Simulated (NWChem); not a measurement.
**HI (SMILES I) at 6 levels**

Wanted: a comparison of 6 runs (HF/def2-TZVPPD, M06-2X/def2-TZVPPD, SVWN5/def2-TZVPPD, CAM-B3LYP/def2-TZVPPD, revPBE/def2-TZVPPD, MP2/def2-TZVPPD) of HI. 

Program for the calculation: NWChem 7.3.0.

**Experimental background.**

Hydrogen iodide is a heteronuclear diatomic molecule, described here as a gas by values taken from reference works.

The equilibrium H–I distance from microwave spectroscopy is $1.6090$ Å [9]. Other compilations give $1.608$ Å for the vapour [8] and $1.61$ Å, the latter resting mainly on molecular spectroscopy [7].

Infrared spectroscopy of the vapour places the H–I stretch at $2230\ \mathrm{cm^{-1}}$ [8]. The harmonic stretching constant, from a compilation of 1950, is $2309.53\ \mathrm{cm^{-1}}$ [15]. These are different quantities: anharmonicity puts the observed transition about $80\ \mathrm{cm^{-1}}$ below the harmonic constant, and it is the latter that corresponds to a frequency obtained from the curvature of the potential at its minimum.

For dissociation into gaseous hydrogen and iodine atoms at $298$ K, compiled thermochemical data give $71.3\ \mathrm{kcal\,mol^{-1}}$ [1]. A bond enthalpy at the same temperature, compiled from spectroscopic or mass-spectrometric work, is $71.4 \pm 0.2\ \mathrm{kcal\,mol^{-1}}$ [2], and a further tabulated bond energy is $70.5\ \mathrm{kcal\,mol^{-1}}$ [3]. Relative to a static well depth computed without spin–orbit coupling, the dissociation enthalpy at $298$ K is lowered by roughly $7\ \mathrm{kcal\,mol^{-1}}$ through the spin–orbit stabilisation of the free iodine atom and by roughly $3\ \mathrm{kcal\,mol^{-1}}$ through zero-point motion, while thermal terms raise it by roughly $1\ \mathrm{kcal\,mol^{-1}}$.

The enthalpy of formation of the gas from the elements, with solid iodine as the reference state, is positive. Values at $298$ K are $25.94\ \mathrm{kJ\,mol^{-1}}$ [4] and $25.9\ \mathrm{kJ\,mol^{-1}}$ [5]; another compilation gives a standard value of $26.50 \pm 0.1\ \mathrm{kJ\,mol^{-1}}$ [6]. The difference of about $0.6\ \mathrm{kJ\,mol^{-1}}$ exceeds the uncertainty quoted with the last figure, which is the one to prefer; the two lower values are outdated.

The electric dipole moment is small, with listed magnitudes of $0.45$ D [10] and $0.44$ D [12]. A value in SI units, $1.47 \times 10^{-30}\ \mathrm{C\,m}$ [11], also corresponds to $0.44$ D.

The mean polarisability, expressed as a volume, is $5.45$ Å$^3$ in one compilation [11] and $5.40$ Å$^3$ in an older one [13]. Molar refraction gives $5.12$ Å$^3$ [14], an older value that is somewhat low.

In the deuterated molecule DI, the nuclear quadrupole coupling of $^{127}\mathrm{I}$ has an absolute value of $1823$ MHz [16].

Sources

[1] a printed reference work, on bond dissociation energies of gaseous molecules
[2] a printed reference work, on ionic radii and diatomic bond strengths tables
[3] a printed reference work, on bond properties of heteronuclear diatomic molecules
[4] a printed reference work, on standard thermodynamic data of elements and compounds
[5] a printed reference work, on standard enthalpies of formation of common compounds
[6] a printed reference work, on standard thermodynamic data of inorganic substances
[7] a printed reference work, on bond energies and bond lengths of simple molecules
[8] a printed reference work, on XH stretching frequencies of simple hydrides
[9] a printed reference work, on bond lengths and angles of gas-phase inorganic molecules
[10] a printed reference work, on molecular shape, bond polarity and dipole moments
[11] a printed reference work, on molecular dipole moments, polarizabilities and electron affinities
[12] a printed reference work, on bond lengths and dipole moments of small molecules
[13] a printed reference work, on heats of formation and intermolecular forces of molecules
[14] a printed reference work, on dipole moments and polarizabilities of small molecules
[15] a printed reference work, on vibrational spectra and constants of diatomic molecules
[16] a printed reference work, on nuclear quadrupole coupling in diatomic halides

This is context; the session makes no direct comparison.

## (1) The structure to begin with

HI: 2 atoms, total charge 0, spin state singlet. As SMILES, `I`. Geometry: relaxed at PBE0-D4/def2-TZVP.

Bond lengths: I1–H2 1.610 Å.

## (2) Energy and forces at HF/def2-TZVPPD (core potential) (run 1)

run.py reads:

```python
from ase import Atoms
from ase.calculators.nwchem import NWChem

atoms = Atoms('IH', positions=[
    [-0.683900, 0.245800, -0.346200],
    [0.683900, -0.245800, 0.346200],
])

calc = NWChem(
    label='hi',
    theory='scf',
    memory='2200 mb',
    basis='def2-TZVPPD',
    basispar='spherical bse',
    scf={'nopen': '0', 'rhf': None, 'thresh': '1e-08', 'maxiter': '80'},
    **{'ecp bse': {'I library': 'def2-TZVPPD'}},
)
atoms.calc = calc

forces = atoms.get_forces()
print(f"energy = {atoms.get_potential_energy():.6f} eV")
print("forces (eV/A):")
for s, f in zip(atoms.symbols, forces):
    print(f"{s:2s} {f[0]:10.5f} {f[1]:10.5f} {f[2]:10.5f}")
print("dipole (e A):", atoms.get_dipole_moment().round(4))
```

Started as:

```
$ export ASE_NWCHEM_COMMAND="nwchem PREFIX.nwi > PREFIX.nwo"
$ python run.py
```

What it wrote:

```text
energy = -8088.389682 eV
forces (eV/A):
I     0.23376   -0.08402    0.11832
H    -0.23376    0.08402   -0.11832
dipole (e A): [ 0.0948 -0.0341  0.048 ]
```

The calculator wrote hi.nwi:

```
title "hi"

permanent_dir hi

scratch_dir hi

start hi

geometry units angstrom nocenter noautosym noautoz
  I  -6.8389999999999995e-01 2.4579999999999999e-01 -3.4620000000000001e-01
  H  6.8389999999999995e-01 -2.4579999999999999e-01 3.4620000000000001e-01
end

memory 2200 mb

basis spherical bse noprint
   * library def2-TZVPPD
end

scf
  nopen 0
  rhf
  thresh 1e-08
  maxiter 80
end
ecp bse
  I library def2-TZVPPD
end

task scf gradient
```

hi.nwo (excerpt; [...] marks lines left out):

```text
[...]
      One-electron energy =   -534.487971852353
[... 1 line left out ...]
 Nuclear repulsion energy =      8.217251759792
[... 31 lines left out ...]
                       ROHF Final Molecular Orbital Analysis
[... 265 lines left out ...]
       Multipole analysis of the density wrt the origin
[...]
  wavefunction    =   RHF
                         RHF ENERGY GRADIENTS
    atom               coordinates                        gradient
                 x          y          z           x          y          z
   1 I      -1.292384   0.464495  -0.654223   -0.004546   0.001634  -0.002301
   2 H       1.292384  -0.464495   0.654223    0.004546  -0.001634   0.002301
[...]
```

Run time: 11 s. Hardware: 1 thread of Intel Xeon 6975P-C (Granite Rapids), shared host; peak memory 0.11 GiB.

## (3) Energy and forces at M06-2X/def2-TZVPPD (core potential) (run 2)

run.py reads:

```python
from ase import Atoms
from ase.calculators.nwchem import NWChem

mol = Atoms('IH', positions=[
    [-0.683900, 0.245800, -0.346200],
    [0.683900, -0.245800, 0.346200],
])

calc = NWChem(
    label='a',
    theory='dft',
    memory='2200 mb',
    basis='def2-TZVPPD',
    basispar='spherical bse',
    dft={'xc': 'm06-2x', 'mult': '1', 'grid': 'xfine', 'convergence': 'energy 1e-08', 'iterations': '100', 'mulliken': None, 'print': 'low'},
    **{'ecp bse': {'I library': 'def2-TZVPPD'}},
)
mol.calc = calc

forces = mol.get_forces()
print("Total energy (eV):", round(mol.get_potential_energy(), 6))
print("forces (eV/A):")
for s, f in zip(mol.symbols, forces):
    print(f"{s:2s} {f[0]:10.5f} {f[1]:10.5f} {f[2]:10.5f}")
```

Started as:

```
$ export ASE_NWCHEM_COMMAND="nwchem PREFIX.nwi > PREFIX.nwo"
$ python run.py
```

What it wrote:

```text
Total energy (eV): -8115.115776
forces (eV/A):
I     0.06459   -0.02324    0.03270
H    -0.06459    0.02324   -0.03270
```

The calculator wrote a.nwi:

```
title "a"

permanent_dir a

scratch_dir a

start a

geometry units angstrom nocenter noautosym noautoz
  I  -6.8389999999999995e-01 2.4579999999999999e-01 -3.4620000000000001e-01
  H  6.8389999999999995e-01 -2.4579999999999999e-01 3.4620000000000001e-01
end

memory 2200 mb

basis spherical bse noprint
   * library def2-TZVPPD
end

dft
  xc m06-2x
  mult 1
  grid xfine
  convergence energy 1e-08
  iterations 100
  mulliken
  print low
end
ecp bse
  I library def2-TZVPPD
end

task dft gradient
```

a.nwo (excerpt; [...] marks lines left out):

```text
[...]
         Total DFT energy =     -298.225006577042
      One electron energy =     -534.732399159397
           Coulomb energy =      250.771181845473
    Exchange-Corr. energy =      -22.481041022909
 Nuclear repulsion energy =        8.217251759792
[... 1 line left out ...]
 Numeric. integr. density =       26.000000011444
[...]
      Total Density - Mulliken Population Analysis
     ---------------------------------------------
    Atom       Charge   Shell Charges
 -----------   ------   -------------------------------------------------------
    1 I   25    25.07   0.19 -0.77  1.59  1.01  1.14  0.83  0.01 -0.49  6.43  1.40  2.82  0.88  0.01  9.20  0.80  0.04 -0.00  0.00  0.01
    2 H    1     0.93   0.21  0.49  0.16  0.00  0.04  0.02  0.00
[...]
                         DFT ENERGY GRADIENTS
    atom               coordinates                        gradient
                 x          y          z           x          y          z
   1 I      -1.292384   0.464495  -0.654223   -0.001256   0.000452  -0.000636
   2 H       1.292384  -0.464495   0.654223    0.001256  -0.000452   0.000636
 Task  times  cpu:       14.0s     wall:       14.0s
 Total times  cpu:       14.0s     wall:       14.0s
```

Run time: 15 s. Hardware: 1 thread of Intel Xeon 6975P-C (Granite Rapids), shared host; peak memory 0.13 GiB.

Runs 3 to 5 aren't shown in full; the table further down has their settings and results.

## (4) Energy and forces at MP2/def2-TZVPPD (core potential) (run 6)

run.py reads:

```python
from ase import Atoms
from ase.calculators.nwchem import NWChem

molecule = Atoms('IH', positions=[
    [-0.683900, 0.245800, -0.346200],
    [0.683900, -0.245800, 0.346200],
])

calc = NWChem(
    label='hi',
    theory='mp2',
    memory='2200 mb',
    basis='def2-TZVPPD',
    basispar='spherical bse',
    scf={'nopen': '0', 'rhf': None, 'thresh': '1e-08', 'maxiter': '80'},
    mp2={'freeze': 'core 4', 'tight': None},
    **{'ecp bse': {'I library': 'def2-TZVPPD'}},
)
molecule.calc = calc

forces = molecule.get_forces()
print(f"energy = {molecule.get_potential_energy():.6f} eV")
print("forces (eV/A):")
for s, f in zip(molecule.symbols, forces):
    print(f"{s:2s} {f[0]:10.5f} {f[1]:10.5f} {f[2]:10.5f}")
```

Started as:

```
$ export ASE_NWCHEM_COMMAND="nwchem PREFIX.nwi > PREFIX.nwo"
$ python run.py
```

What it wrote:

```text
energy = -8102.236886 eV
forces (eV/A):
I     0.34566   -0.12424    0.17499
H    -0.34566    0.12424   -0.17499
```

The calculator wrote hi.nwi:

```
title "hi"

permanent_dir hi

scratch_dir hi

start hi

geometry units angstrom nocenter noautosym noautoz
  I  -6.8389999999999995e-01 2.4579999999999999e-01 -3.4620000000000001e-01
  H  6.8389999999999995e-01 -2.4579999999999999e-01 3.4620000000000001e-01
end

memory 2200 mb

basis spherical bse noprint
   * library def2-TZVPPD
end

scf
  nopen 0
  rhf
  thresh 1e-08
  maxiter 80
end
mp2
  freeze core 4
  tight
end
ecp bse
  I library def2-TZVPPD
end

task mp2 gradient
```

hi.nwo (excerpt; [...] marks lines left out):

```text
[...]
         Total SCF energy =   -297.242840724807
[...]
                         mp2 ENERGY GRADIENTS
    atom               coordinates                        gradient
                 x          y          z           x          y          z
   1 I      -1.292384   0.464495  -0.654223   -0.006722   0.002416  -0.003403
   2 H       1.292384  -0.464495   0.654223    0.006722  -0.002416   0.003403
[...]
```

Run time: 21 s. Hardware: 1 thread of Intel Xeon 6975P-C (Granite Rapids), shared host; peak memory 0.2 GiB.

## (5) All runs side by side

```tsv
run	level	iteration cap	module	energy (Eh)	dipole moment (D)	HOMO energy (eV)	LUMO energy (eV)	wall time
1	HF/def2-TZVPPD (core potential)	80	scf	-297.242841	0.54	-10.54	1.41	11 s
2	M06-2X/def2-TZVPPD (core potential)	100	dft	-298.225007	–	–	–	15 s
3	SVWN5/def2-TZVPPD (core potential)	100	dft	-297.883567	–	–	–	8.1 s
4	CAM-B3LYP/def2-TZVPPD (core potential)	100	dft	-298.311023	0.45	-9.24	-0.02	26 s
5	revPBE/def2-TZVPPD (core potential)	100	dft	-298.349956	0.39	-6.76	-1.75	12 s
6	MP2/def2-TZVPPD (core potential)	80	mp2	-297.751716	0.45	-10.54	1.41	21 s
```

## (6) Summary of results

| quantity | value |
| --- | --- |
| run 6: total energy | -297.75172 Eh |
| run 6: dipole moment (of the density that the program reports) | 0.45 D |
| run 6: HOMO energy (Hartree–Fock orbitals) | -10.54 eV |
| run 6: LUMO energy (Hartree–Fock orbitals) | 1.41 eV |
| run 6: HOMO–LUMO gap (Hartree–Fock orbitals) | 11.95 eV |
| run 6: correlation energy (4 core orbitals frozen) | -508.9 mEh |
| run 6: largest force on an atom | 0.407 eV/Å |

In words: Over runs 1, 4, 5, 6 the dipole moment (its size) runs from 0.39 D (revPBE/def2-TZVPPD) to 0.54 D (HF/def2-TZVPPD). Over runs 1, 4, 5 the HOMO–LUMO gap runs from 5.00 eV (revPBE/def2-TZVPPD) to 11.95 eV (HF/def2-TZVPPD). Exact exchange widens orbital gaps. Totals of different functionals can't be ranked against each other. All runs together took 92 s, the longest 26 s.
